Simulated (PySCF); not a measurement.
**P2 (diphosphorus) at HF/cc-pCVDZ (density fitting)**

We compute a structure relaxation of P2 (diphosphorus). The job is set up through a Python script.

The results are computed with PySCF 2.14.0.

4 further runs of the same task are left out: 1 that didn't finish, 3 set aside as unsound or not needed.

## Step 1: The system as given

P2: 2 atoms, total charge 0, spin state singlet. SMILES: `P#P`. All atoms were displaced at random from a relaxed shape. The run starts from this shape.

Bond lengths: P1–P2 2.051 Å.

## Step 2: A structure relaxation at HF/cc-pCVDZ (density fitting)

run.py reads:

```python
from pyscf import gto, scf
from pyscf import df
from pyscf.geomopt.geometric_solver import kernel as optimise

mol = gto.M(
    atom='''
P     -0.060886    -0.049052    -0.017911
P      0.041028     0.058429     2.027239
''',
    verbose=3,
    max_memory=1860,
    basis='cc-pcvdz',
    spin=0,
    charge=0,
)

mf = scf.RHF(mol)
mf = mf.density_fit(auxbasis=df.aug_etb(mol, beta=2.0))
mf.diis_start_cycle = 3
mf.damp = 0.4
converged, mol_eq = optimise(mf, maxsteps=100, convergence_set='GAU_LOOSE')
print('converged:', converged)
print(mol_eq.tostring())

mf.reset(mol_eq)
mol = mol_eq
mf.kernel()
energy = mf.e_tot
print('E = %.10f Eh' % energy)
mf.analyze()
```

On the command line:

```
$ OMP_NUM_THREADS=1 python run.py
```

**Question.** What will come out? Wanted: total energy at the end; dipole moment; HOMO energy; LUMO energy; HOMO–LUMO gap; bond length.

**Answer.** As computed:

Level: HF/cc-pCVDZ (density fitting).

| quantity | value |
| --- | --- |
| total energy at the end | -681.46771 Eh |
| dipole moment | 0.00 D |
| HOMO energy | -10.15 eV |
| LUMO energy | 0.93 eV |
| HOMO–LUMO gap | 11.08 eV |
| bond length | 1.866 Å |

What this shows: At the final geometry: Bond lengths: P1–P2 1.866 Å. The optimisation took 4 steps and changed the energy by -0.628 eV.

**Sources of the measured values.**

Diphosphorus, P₂: measured properties of the free molecule

All the values here are for P₂ in the gas and are taken from reference works.

Spectroscopy gives the geometry and the vibration of the molecule in its electronic ground state, X ¹Σg⁺. Ultraviolet spectroscopy puts the equilibrium P–P distance at 1.8931 Å [8]. Other compiled equilibrium distances are 1.8939 Å [5] and 1.89 Å [7], so the two more closely quoted lengths differ by 0.0008 Å. The harmonic vibrational constant ωₑ is given as 780.89 cm⁻¹ [5] and 780.8 cm⁻¹ [7]. Both are harmonic constants, to be compared with a calculated harmonic frequency; the observed fundamental lies a few cm⁻¹ lower because the bond is anharmonic.

Ionisation of the neutral molecule requires 10.53 eV [9] or 10.56 eV [7], a difference of 0.03 eV.

For dissociation into two phosphorus atoms, the energy D₀ of the ground state is 5.031 eV [5]. A second compilation gives a dissociation energy of 5.03 eV [6], and a third gives a P–P bond energy of 117 kcal/mol [4], or about 5.1 eV. D₀ is counted from the lowest vibrational level, so the well depth from a static calculation has to be reduced by the zero-point energy, about 0.05 eV, before the two are compared.

Thermochemical data give the enthalpy of formation of the gas from white phosphorus. The compiled values are 144.0 ± 2 kJ/mol at 298.15 K [3] and 143.65 ± 2.1 kJ/mol [1], which agree well within their uncertainties. An older value, 33.82 kcal/mol at 298.15 K [2], is lower by roughly 2 kJ/mol. White phosphorus is not the most stable form of the element, and a calculation that takes black phosphorus as its reference should give a larger enthalpy of formation.

Sources

[1] a printed reference work, on standard thermodynamic properties of minerals and elements
[2] a printed reference work, on heats and free energies of formation of compounds
[3] a printed reference work, on standard thermochemical values of elements and compounds
[4] a printed reference work, on lone pairs, electronegativity and diatomic bond energies
[5] a printed reference work, on spectroscopic constants of diatomic molecules
[6] a printed reference work, on electron affinities and diatomic molecule dissociation energies
[7] a printed reference work, on atomic polarizabilities and spectroscopic constants of diatomic molecules
[8] a printed reference work, on gas-phase molecular structures of inorganic molecules
[9] a printed reference work, on ionic radii, ionisation potentials and electron affinities

Run time: the PySCF run behind this (2 atoms in its input) took 3.9 s of wall time on one thread of Arm Neoverse V1. The host was shared with other jobs, which can slow a run.
